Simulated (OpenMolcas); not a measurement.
# CS (carbon monosulfide), step by step

Aim: the energy (UHF/STO-3G), then a single-point energy (CASSCF(4,4)/STO-3G), then a single-point energy (CASPT2(4,4)/STO-3G), then a single-point energy (SC-NEVPT2(4,4)/STO-3G), then a single-point energy (MRCI(4,4)/STO-3G) of CS (carbon monosulfide). 

The results are computed with OpenMolcas 26.06.

4 further runs of the same task are left out: 1 for a known fault of the program, 3 that didn't finish.

**What is known from experiment.**

Carbon monosulfide is a diatomic molecule, described here in the gas phase. The values are compiled ones from reference works.

The equilibrium distance between carbon and sulfur is given as 1.53 Å [5], and a second compilation puts the bond length at 1.5349 Å [7], which rounds to the same figure. The rotational constant of the vibrational ground state, B₀, is 0.817085 cm⁻¹ [9]. Zero-point vibration makes B₀ smaller, by roughly 0.4 %, than the constant Bₑ that follows from a calculated equilibrium bond length.

The electric dipole moment is listed as 1.958 D [4] and as 1.98 D [5], a difference of about 0.02 D.

For the first ionisation energy, one compilation gives 11.33 ± 0.01 eV [1] and another 11.71 eV [2]. The higher figure is an old one and lies well above the usual value of about 11.3 eV, so the lower is to be preferred. Electron spectroscopy gives a vertical ionisation energy of 11.4 eV for the outermost valence shell [3]; this refers to ionisation at the geometry of the neutral molecule, and is to be compared with a calculation in which the ion is not allowed to relax. The electron affinity is small, at 0.21 eV [6] or 0.20 eV [2].

The energy needed to break the molecule into its atoms is listed as 173.6 ± 3.5 kcal/mol [7], an old value; more recent work places it slightly lower. The proton affinity, which measures the energy released when the gaseous molecule takes up a proton, is 791.5 kJ/mol [8].

Sources

[1] a printed reference work, on ionization potentials of gas-phase molecules
[2] a printed reference work, on absolute electronegativity and hardness of atoms and ligands
[3] a printed reference work, on molecular photoionization in astrophysics and aeronomy
[4] a printed reference work, on electric dipole moments of small molecules
[5] a printed reference work, on bond lengths and dipole moments of small molecules
[6] a printed reference work, on molecular dipole moments, polarizabilities and electron affinities
[7] a printed reference work, on bond lengths and energies of heteronuclear diatomics
[8] a printed reference work, on gas-phase proton affinities of small molecules
[9] a printed reference work, on infrared, rotational and Raman spectroscopy of small molecules

The runs below aren't set against these values.

## (1) The structure to begin with

The species is CS (2 atoms), meant as a singlet with charge 0. As SMILES, `[C-]#[S+]`. The C1–S2 distance was set to 3.837 Å, away from the relaxed value.

## (2) A single-point energy at UHF/STO-3G (run 1)

Input file step1.inp:

```
>>> EXPORT MOLCAS_PRINT=2

&GATEWAY
 BasLib=$CurrDir
 Coord
 2
 bohr
 C      0.00000000     0.00000000    -4.35101692
 S      0.00000000     0.00000000     2.90061811
 Basis=STO-3G
 Group=NoSym

&SEWARD

&SCF
 UHF
 Scramble=0.25
 PrOrbitals=1 1
```

The basis set STO-3G is read from a file made from the Basis Set Exchange's data (not shown).

Started as:

```bash
$ export MOLCAS_MEM=1860
$ pymolcas step1.inp > step1.log
```

The log of the run:

```text
--- Start Module: gateway ---
[...]
--- Stop Module: gateway /rc=_RC_ALL_IS_WELL_ ---
--- Start Module: seward ---
[...]
      Basis functions           14
--- Stop Module: seward /rc=_RC_ALL_IS_WELL_ ---
--- Start Module: scf ---
[...]
       Convergence after 210 Iterations
[...]
::    Total SCF energy                               -430.2601073903
[...]
      Total spin, S                                     0.9996170362
[...]
      Total electronic charge=   22.000000
      Total            charge=   -0.000000
[...]
      Dipole Moment (debye):
      Origin of the operator (angstrom)=    0.0000    0.0000    0.4877
                   X= -1.7493E-05               Y= -9.2737E-06               Z= -1.4005E-02           Total=  1.4005E-02
      Quadrupole Moment (debye*angstrom):
[...]
--- Stop Module: scf /rc=_RC_ALL_IS_WELL_ ---
[...]
```

It took 5.4 s on 1 thread of Arm Neoverse V2, shared host; peak memory 0.37 GiB.

## (3) The energy at CASSCF(4,4)/STO-3G (run 2)

Input file step2.input:

```
* CS CASSCF

&GATEWAY
  BasLib
  $CurrDir
  Coord
  2
  bohr
  C      0.00000000     0.00000000    -4.35101692
  S      0.00000000     0.00000000     2.90061811
  Basis
  STO-3G
  Group
  NoSym

&SEWARD

&RASSCF
  FileOrb
  $CurrDir/step1.UnaOrb
  Spin
  1
  Nactel
  4 0 0
  Inactive
  9
  Ras2
  4
  OrbListing
  Nothing
```

The basis set STO-3G is read from a file made from the Basis Set Exchange's data (not shown).

Started as:

```bash
$ export MOLCAS_MEM=1860
$ pymolcas step2.input > step2.log
```

The log of the run:

```text
--- Start Module: gateway ---
[...]
--- Stop Module: gateway /rc=_RC_ALL_IS_WELL_ ---
--- Start Module: seward ---
[...]
      Basis functions           14
--- Stop Module: seward /rc=_RC_ALL_IS_WELL_ ---
--- Start Module: rasscf ---
[...]
      Number of active orbitals                  4
[...]
      Spin quantum number                      0.0
[...]
      Active orbitals                            4
[...]
      Number of CSFs                            20
[...]
      Number of root(s) required                 1
[...]
      Convergence after  5 iterations
[...]
      printout of CI-coefficients larger than  0.05 for root  1
      energy=    -430.328949
      conf/sym  1111     Coeff  Weight
             1  2200   0.44705 0.19985
             6  2020  -0.44435 0.19745
            10  udud   0.43200 0.18663
            14  0202  -0.42183 0.17794
            15  uudd  -0.24922 0.06211
            20  0022   0.41955 0.17602
      Natural orbitals and occupation numbers for root  1
      sym 1:   1.043334   1.004325   0.995675   0.956666
      ************************************************************************************************************************
      *                                                    Final results                                                     *
[...]
::    RASSCF root number  1 Total energy:   -430.32894890
[...]
      Total electronic charge=   22.000000
      Total            charge=   -0.000000
[...]
      Dipole Moment (debye):
      Origin of the operator (angstrom)=    0.0000    0.0000    0.4877
                   X= -1.6768E-05               Y=  1.1283E-05               Z= -1.5935E-02           Total=  1.5935E-02
      Quadrupole Moment (debye*angstrom):
[...]
--- Stop Module: rasscf /rc=_RC_ALL_IS_WELL_ ---
[...]
```

Wall time 1.4 s (1 thread of Arm Neoverse V2, shared host); peak memory 0.37 GiB.

## (4) The energy at CASPT2(4,4)/STO-3G (run 3)

Input file step3.input:

```
>>> EXPORT MOLCAS_PRINT=2

&GATEWAY
 BasLib=$CurrDir
 Coord
 2
 bohr
 C      0.00000000     0.00000000    -4.35101692
 S      0.00000000     0.00000000     2.90061811
 Basis=STO-3G
 Group=NoSym

&SEWARD

&RASSCF
 FileOrb=$CurrDir/step2.RasOrb
 Spin=1
 Nactel=4 0 0
 Inactive=9
 Ras2=4
 OrbListing=Nothing

&CASPT2
 Imaginary=0.1
 Frozen=6
```

The basis set STO-3G is read from a file made from the Basis Set Exchange's data (not shown).

Started as:

```bash
$ export MOLCAS_MEM=1860
$ pymolcas step3.input > step3.log
```

The log of the run:

```text
--- Start Module: gateway ---

                                              &GATEWAY

                       available to each process: 1.9 GB of memory, 1 thread

 Basis Set     1 Label: C.STO-3G
 Basis set is read from library:.
 basistype.tbl is not found

 Basis Set     2 Label: S.STO-3G
 Basis set is read from library:.
 basistype.tbl is not found

++    Symmetry information:
      ---------------------

                    Character Table for C1

                             E
                    a        1  x, y, xy, Rz, z, xz, Ry, yz, Rx, I
--

++    Basis set information:
      ----------------------

      Basis set label: C.STO-3G.........

      Electronic valence basis set:
      ------------------
      Associated Effective Charge   6.000000 au
      Associated Actual Charge      6.000000 au
      Nuclear Model: Point charge

      Shell  nPrim  nBasis  Cartesian Spherical Contaminant
         s       6       2        X
         p       3       1        X

      Basis set label: S.STO-3G.........

[... 72 lines left out ...]
      Nuclear repulsion energy =   13.23839377
[... 77 lines left out ...]
      Convergence after  4 iterations
[... 10 lines left out ...]
      printout of CI-coefficients larger than  0.05 for root  1
[... 1 line left out ...]
      conf/sym  1111     Coeff  Weight
[... 11 lines left out ...]
      *                                                    Final results                                                     *
[... 6 lines left out ...]
      RASSCF energy for state  1                   -430.32894890
[... 12 lines left out ...]
::    RASSCF root number  1 Total energy:   -430.32894890
[... 29 lines left out ...]
      Dipole Moment (debye):
[... 13 lines left out ...]
      Spin density orbitals for root   1 are written to the SPDORB.1 file
[... 52 lines left out ...]
      Imaginary shift                            0.10
[... 3 lines left out ...]
--------------------------------------------------------------------------------
 Estimated memory requirements:
  POLY3 :                   250840
  RHS:                      252592
  SIGMA :                   250768
  PRPCTL:                        0
 Available workspace:    232490338

++ CASPT2 computation for group   1

********************************************************************************
 Multi-State initialization phase begins for group   1
--------------------------------------------------------------------------------
********************************************************************************
 Compute H0 matrices for state    1
--------------------------------------------------------------------------------
--------------------------------------------------------------------------------
 H0 matrices have been computed.

********************************************************************************
  CASPT2 EQUATION SOLUTION
--------------------------------------------------------------------------------
 Invalid disk address                    -8
 I/O error in DaFile_checkarg
 Unit =                    45

--- Stop Module: caspt2 /rc=-6 ---

.########################.
.# Non-zero return code #.
.########################.

    Timing: Wall=1.26 User=0.95 System=0.29
```

It took 1.4 s on 1 thread of Arm Neoverse V2, shared host; peak memory 0.37 GiB.

The job broke off with an error.

## (5) A single-point energy at SC-NEVPT2(4,4)/STO-3G (run 4)

Input file step4.inp:

```
>>> EXPORT MOLCAS_PRINT=2
&GATEWAY
BasLib = $CurrDir
Coord
2
bohr
C      0.00000000     0.00000000    -4.35101692
S      0.00000000     0.00000000     2.90061811
Basis = STO-3G
Group = NoSym
&SEWARD
&RASSCF
FileOrb = $CurrDir/step2.RasOrb
Spin = 1
Nactel = 4 0 0
Inactive = 9
Ras2 = 4
OrbListing = Nothing
&CASPT2
SC-NEVPT2
Frozen = 6
```

The basis set STO-3G is read from a file made from the Basis Set Exchange's data (not shown).

Started as:

```bash
$ export MOLCAS_MEM=1860
$ pymolcas step4.inp > step4.log
```

The log of the run:

```text
--- Start Module: gateway ---
[...]
--- Stop Module: gateway /rc=_RC_ALL_IS_WELL_ ---
[...]
      Basis functions           14
[...]
--- Start Module: rasscf ---
[...]
      Number of active orbitals                  4
[...]
      Spin quantum number                      0.0
[...]
      Active orbitals                            4
[...]
      Number of CSFs                            20
[...]
      Number of root(s) required                 1
[...]
      Convergence after  4 iterations
[...]
      printout of CI-coefficients larger than  0.05 for root  1
      energy=    -430.328949
      conf/sym  1111     Coeff  Weight
             1  2200   0.44705 0.19985
             6  2020  -0.44435 0.19745
            10  udud   0.43200 0.18663
            14  0202  -0.42183 0.17794
            15  uudd  -0.24922 0.06211
            20  0022   0.41955 0.17602
      Natural orbitals and occupation numbers for root  1
      sym 1:   1.043334   1.004325   0.995675   0.956666
      ************************************************************************************************************************
      *                                                    Final results                                                     *
[...]
::    RASSCF root number  1 Total energy:   -430.32894890
[...]
      Total electronic charge=   22.000000
      Total            charge=   -0.000000
[...]
      Dipole Moment (debye):
      Origin of the operator (angstrom)=    0.0000    0.0000    0.4877
                   X= -1.5581E-05               Y=  8.5864E-07               Z= -1.5928E-02           Total=  1.5928E-02
      Quadrupole Moment (debye*angstrom):
[...]
--- Stop Module: rasscf /rc=_RC_ALL_IS_WELL_ ---
--- Start Module: caspt2 ---
[...]
 ###    WARNING: User changed nr of frozen orbitals.                         ###
 ###############################################################################
[...]
      E2 (Variational):          -0.0098581075
[...]
      E2 (Variational):          -0.0098580880
      Total energy:            -430.3388069920
[...]
      Reference weight:           0.99437
[...]
::    SC-NEVPT2 Root  1     Total energy:   -430.33880699
[...]
--- Stop Module: caspt2 /rc=_RC_ALL_IS_WELL_ ---
[...]
```

Wall time 1.4 s (1 thread of Arm Neoverse V2, shared host); peak memory 0.37 GiB.

## (6) A single-point energy at MRCI(4,4)/STO-3G (run 5)

Input file step5.input:

```
* CS MRCI
&GATEWAY
BasLib = $CurrDir
Coord
2
bohr
C      0.00000000     0.00000000    -4.35101692
S      0.00000000     0.00000000     2.90061811
Basis = STO-3G
Group = NoSym
&SEWARD
&RASSCF
FileOrb = $CurrDir/step2.RasOrb
Spin = 1
Nactel = 4 0 0
Inactive = 9
Ras2 = 4
OrbListing = Nothing
&MOTRA
LumOrb
Frozen = 6
&GUGA
Electrons = 10
Spin = 1
Inactive = 3
Active = 4
CIAll = 1
&MRCI
SDCI
```

The basis set STO-3G is read from a file made from the Basis Set Exchange's data (not shown).

Started as:

```bash
$ export MOLCAS_MEM=1860
$ pymolcas step5.input > step5.log
```

The log of the run:

```text
--- Start Module: gateway ---
[...]
--- Stop Module: gateway /rc=_RC_ALL_IS_WELL_ ---
[...]
      Basis functions           14
[...]
      Number of active orbitals                  4
[...]
      Spin quantum number                      0.0
[...]
      Active orbitals                            4
[...]
      Number of CSFs                            20
[...]
      Number of root(s) required                 1
[...]
      Convergence after  4 iterations
[...]
      printout of CI-coefficients larger than  0.05 for root  1
      energy=    -430.328949
      conf/sym  1111     Coeff  Weight
             1  2200   0.44705 0.19985
             6  2020  -0.44435 0.19745
            10  udud   0.43200 0.18663
            14  0202  -0.42183 0.17794
            15  uudd  -0.24922 0.06211
            20  0022   0.41955 0.17602
      Natural orbitals and occupation numbers for root  1
      sym 1:   1.043334   1.004325   0.995675   0.956666
      ************************************************************************************************************************
      *                                                    Final results                                                     *
[...]
::    RASSCF root number  1 Total energy:   -430.32894890
[...]
      Dipole Moment (debye):
      Origin of the operator (angstrom)=    0.0000    0.0000    0.4877
                   X= -1.5581E-05               Y=  8.5864E-07               Z= -1.5928E-02           Total=  1.5928E-02
      Quadrupole Moment (debye*angstrom):
[...]
      *** WARNING: Default frozen orbitals is overwritten by user input.
      *** Default values:   6
[...]
--- Start Module: guga ---
[...]
--- Stop Module: guga /rc=_RC_ALL_IS_WELL_ ---
--- Start Module: mrci ---
[...]
       (But an ACPF correction will be computed)
       USE THE DEFAULT ACPF G-VALUE GFAC=  0.20000000000000001
[...]
                      CI ENERGY:  -430.34920993
[...]
                ACPF CORRECTION:    -0.00038859
[...]
      Total electronic charge=   22.000000
      Total            charge=   -0.000000
[...]
     ACPF CORRECTION:     -0.00038859
[...]
  CI State   1     Total energy:   -430.34920993     QDav:     -0.00048808     QACPF:     -0.00038859
[...]
--- Stop Module: mrci /rc=_RC_ALL_IS_WELL_ ---
[...]
```

Wall time 1.7 s (1 thread of Arm Neoverse V2, shared host); peak memory 0.37 GiB.

## (7) Results

| quantity | value |
| --- | --- |
| run 1, UHF/STO-3G: total energy | -430.26011 Eh |
| run 1, UHF/STO-3G: dipole moment | 0.01 D |
| run 1, UHF/STO-3G: HOMO energy | -6.46 eV |
| run 1, UHF/STO-3G: LUMO energy | 6.13 eV |
| run 1, UHF/STO-3G: HOMO–LUMO gap | 12.59 eV |
| run 1, UHF/STO-3G: ⟨S²⟩ | 1.999 |
| run 2, CASSCF(4,4)/STO-3G: total energy | -430.32895 Eh |
| run 2, CASSCF(4,4)/STO-3G: dipole moment (CASSCF density) | 0.02 D |
| run 4, SC-NEVPT2(4,4)/STO-3G: total energy | -430.33881 Eh |
| run 4, SC-NEVPT2(4,4)/STO-3G: dipole moment (CASSCF density) | 0.02 D |
| run 5, MRCI(4,4)/STO-3G: total energy | -430.34921 Eh |
| run 5, MRCI(4,4)/STO-3G: dipole moment (CASSCF density) | 0.02 D |
| run 3, CASPT2(4,4)/STO-3G | no result (crashed) |

What this shows: ⟨S²⟩ (run 1, UHF/STO-3G) is 2.00 where a pure singlet has 0.00: the reference is spin-contaminated. The run (run 1, UHF/STO-3G) may have ended on a state above the lowest. 1 of the 5 runs did not end normally.
